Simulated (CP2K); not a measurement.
# AM1 run of SOF2 (thionyl fluoride)

Aim: the vertical singlet–triplet gap of SOF2 (thionyl fluoride) at AM1, from 2 runs. 

Program for the calculation: CP2K 2026.2.

5 further runs of the same task are left out: 2 that didn't finish, 3 set aside as unsound or not needed.

**What is known from experiment.**

Rotational spectroscopy of the gas gives, in the A-reduction, $A = 8614.8$ MHz, $B = 8356.95$ MHz and $C = 4952.94$ MHz, as compiled in a reference work [4]. These constants include vibrational averaging, which usually leaves them a few tenths of a percent below those of the static equilibrium structure. That difference far exceeds the last digits quoted, so a calculation without vibrational corrections should not be judged by them.

The molecule is pyramidal, with sulfur at the apex. Compiled bond lengths are $141.2$ pm for S–O [1] and $1.585 \pm 0.005$ Å for S–F [2]. The F–S–O angle is $106.8^\circ$ [1] and the F–S–F angle $92.8 \pm 1^\circ$ [2]. A rigid molecule built from these four values, with the most abundant isotopes, reproduces the three rotational constants to roughly $0.1\,\%$. This shows that the figures are mutually consistent, but not that they are independent.

The total dipole moment is $1.63$ D, also a compiled value [3]. By symmetry it lies in the mirror plane that contains the S–O bond.

The F 1s binding energy depends most on an outside calibration. Gas-phase photoelectron spectroscopy with Mg K$\alpha$ radiation puts it at $693.6$ eV, on a scale where F 1s of CHF$_3$ lies at $694.4$ eV [5]. Any revision of that reference moves the value equally. A Hartree–Fock orbital energy omits the relaxation around the core hole and so overestimates the binding energy.

Sources

[1] a printed reference work, on bond angles and electron pair repulsion in molecules
[2] a printed reference work, on bond lengths and angles of inorganic molecules
[3] a printed reference work, on dielectric and dipole properties of inorganic substances
[4] a printed reference work, on rotational and centrifugal distortion constants of asymmetric rotors
[5] a printed reference work, on fluorine core-level binding energies from photoelectron spectroscopy

This is context; the session makes no direct comparison.

## Step 1: The system as given

SOF2 has 4 atoms, charge 0, and is taken as a singlet. As SMILES, `O=S(F)F`. Geometry: relaxed at PBE0-D4/def2-TZVP.

Bond lengths: O1–S2 1.419 Å, S2–F3 1.588 Å, S2–F4 1.588 Å. Angles: O1–S2–F3 106.5°, O1–S2–F4 106.4°, F3–S2–F4 93.0°.

## Step 2: The energy at AM1

The input, run.inp:

```
&GLOBAL
 PROJECT_NAME run
 RUN_TYPE ENERGY
 PRINT_LEVEL MEDIUM
&END GLOBAL

&FORCE_EVAL
 METHOD QS
 &DFT
  &QS
   METHOD AM1
   EPS_DEFAULT 1.0E-10
   &SE
    &COULOMB
     CUTOFF [angstrom] 50
     RC_RANGE [angstrom] 0
    &END COULOMB
    &EXCHANGE
     CUTOFF [angstrom] 50
     RC_RANGE [angstrom] 0
    &END EXCHANGE
   &END SE
  &END QS
  &POISSON
   PERIODIC NONE
   POISSON_SOLVER ANALYTIC
  &END POISSON
  &SCF
   SCF_GUESS ATOMIC
   EPS_SCF 1.0E-07
   MAX_SCF 150
   ADDED_MOS 2
   &DIAGONALIZATION
    ALGORITHM STANDARD
   &END DIAGONALIZATION
   &MIXING
    METHOD DIRECT_P_MIXING
    ALPHA 0.4
   &END MIXING
  &END SCF
  &PRINT
   &MOMENTS
    PERIODIC F
    REFERENCE COM
    MAX_MOMENT 1
   &END MOMENTS
   &MO ON
    ENERGIES T
    OCCUPATION_NUMBERS T
    NDIGITS 6
    &EACH
     QS_SCF 0
    &END EACH
    ADD_LAST NUMERIC
   &END MO
   &HIRSHFELD OFF
   &END HIRSHFELD
  &END PRINT
 &END DFT
 &SUBSYS
  ! box in angstrom
  &CELL
   ABC 10.1 9.2 10.3
   PERIODIC NONE
  &END CELL
  &COORD
   O      6.078400     4.486800     4.009550
   S      4.994700     3.994000     4.781650
   F      4.021600     5.224400     5.027750
   F      5.489300     3.975600     6.290450
  &END COORD
 &END SUBSYS
&END FORCE_EVAL
```

Run with:

```
$ OMP_NUM_THREADS=1 cp2k.psmp -i run.inp > run.out 2>&1
```

The program printed:

```text
CP2K| version string:                                       CP2K version 2026.2
[...]
 GLOBAL| Method name                                                        CP2K
[...]
 GLOBAL| Run type                                                         ENERGY
[...]
                             - Atoms:                                          4
[...]
                             - Spherical basis functions:                     16
[...]
 Number of electrons:                                                         26
[...]
     1 P_Mix/Diag. 0.40E+00    0.0     0.87006049       -51.3270164939 -5.13E+01
[...]
    17 DIIS/Diag.  0.80E-07    0.0     0.00000010       -54.6161091237 -1.28E-13
  *** SCF run converged in    17 steps ***
  Core-core repulsion energy [eV]:                           1710.26774058132219
  Core Hamiltonian energy [eV]:                             -2522.88817535309909
  Two-electron integral energy [eV]:                        -1347.11895068842568
  Electronic energy [eV]:                                   -3196.44765069731147
  Total energy [eV]:                                        -1486.17991011598974
  Atomic reference energy [eV]:                              1479.51327350149131
  Heat of formation [kcal/mol]:                              -153.73630470702787
[...]
 SE_DIPOLE| Moment [Debye]          2.28843169       3.00073136       0.30844724
 SE_DIPOLE| Derivative [a.u.]       0.00000000       0.00000000       0.00000000
 ENERGY| Total FORCE_EVAL ( QS ) energy [hartree]            -54.616109123678775
[...]
```

Wall time 0.2 s (1 thread of Arm Neoverse V2, shared host).

## Step 3: The triplet at the same level

The input, job.inp:

```
&FORCE_EVAL
 METHOD QUICKSTEP
 &DFT
  CHARGE 0
  MULTIPLICITY 3
  LSD T
  &QS
   METHOD AM1
   EPS_DEFAULT 1.0E-10
   &SE
    &COULOMB
     CUTOFF [angstrom] 50
     RC_RANGE [angstrom] 0
    &END
    &EXCHANGE
     CUTOFF [angstrom] 50
     RC_RANGE [angstrom] 0
    &END
   &END
  &END
  &POISSON
   PERIODIC NONE
   POISSON_SOLVER ANALYTIC
  &END
  &SCF
   SCF_GUESS ATOMIC
   EPS_SCF 1.0E-07
   MAX_SCF 40
   &OT ON
    MINIMIZER CG
    PRECONDITIONER FULL_SINGLE_INVERSE
   &END
   &OUTER_SCF
    EPS_SCF 1.0E-07
    MAX_SCF 10
   &END
  &END
  &PRINT
   &MOMENTS
    PERIODIC F
    REFERENCE COM
    MAX_MOMENT 1
   &END
   &MO_CUBES
    NLUMO 3
    NHOMO -1
    WRITE_CUBE F
   &END
   &HIRSHFELD OFF
   &END
  &END
 &END
 &SUBSYS
  &CELL
   ABC [angstrom] 10.1 9.2 10.3
   PERIODIC NONE
  &END
  &COORD
   O      6.078400     4.486800     4.009550
   S      4.994700     3.994000     4.781650
   F      4.021600     5.224400     5.027750
   F      5.489300     3.975600     6.290450
  &END
 &END
&END

&GLOBAL
 PROJECT_NAME job
 RUN_TYPE ENERGY
 PRINT_LEVEL MEDIUM
&END
```

Run with:

```
$ OMP_NUM_THREADS=1 cp2k.psmp -i job.inp > job.out 2>&1
```

The program printed:

```text
CP2K| version string:                                       CP2K version 2026.2
[...]
 GLOBAL| Method name                                                        CP2K
[...]
 GLOBAL| Run type                                                         ENERGY
[...]
                             - Atoms:                                          4
[...]
                             - Spherical basis functions:                     16
[...]
 Number of electrons:                                                         14
[...]
     1 OT CG       0.80E-01    0.0     0.19549857       -52.0971509519 -5.21E+01
[...]
    39 OT CG       0.47E+00    0.0     0.00000006       -54.4986783506 -1.29E-12
  *** SCF run converged in    39 steps ***
  Core-core repulsion energy [eV]:                           1710.26774058132219
  Core Hamiltonian energy [eV]:                             -2508.60507487124232
  Two-electron integral energy [eV]:                        -1369.29424396537866
  Electronic energy [eV]:                                   -3193.25219685393176
  Total energy [eV]:                                        -1482.98445627260958
  Atomic reference energy [eV]:                              1479.51327350149131
  Heat of formation [kcal/mol]:                               -80.04738266877517
[...]
 SE_DIPOLE| Moment [Debye]          2.60286860       3.09660430       1.03673031
 SE_DIPOLE| Derivative [a.u.]       0.00000000       0.00000000       0.00000000
 *** WARNING in qs_scf_post_se.F:140 :: Printing of MO cube files not ***
 *** implemented for Semi-Empirical method.                           ***
 ENERGY| Total FORCE_EVAL ( QS ) energy [hartree]            -54.498678350579368
[...]
```

Run time: 1.2 s. Hardware: 1 thread of Arm Neoverse V2, shared host.

## Step 4: Outcome

At AM1:

```
                                        quantity            value
                           singlet: total energy     -54.61611 Eh
                          singlet: dipole moment           3.79 D
                            singlet: HOMO energy        -10.80 eV
                            singlet: LUMO energy          0.61 eV
                          singlet: HOMO–LUMO gap         11.41 eV
                      singlet: heat of formation  -153.7 kcal/mol
                           triplet: total energy     -54.49868 Eh
                          triplet: dipole moment           4.18 D
                      triplet: heat of formation   -80.0 kcal/mol
vertical energy of the triplet above the singlet         3.195 eV
```

In words: At this shape the triplet lies 3.20 eV (308 kJ/mol) above the singlet.
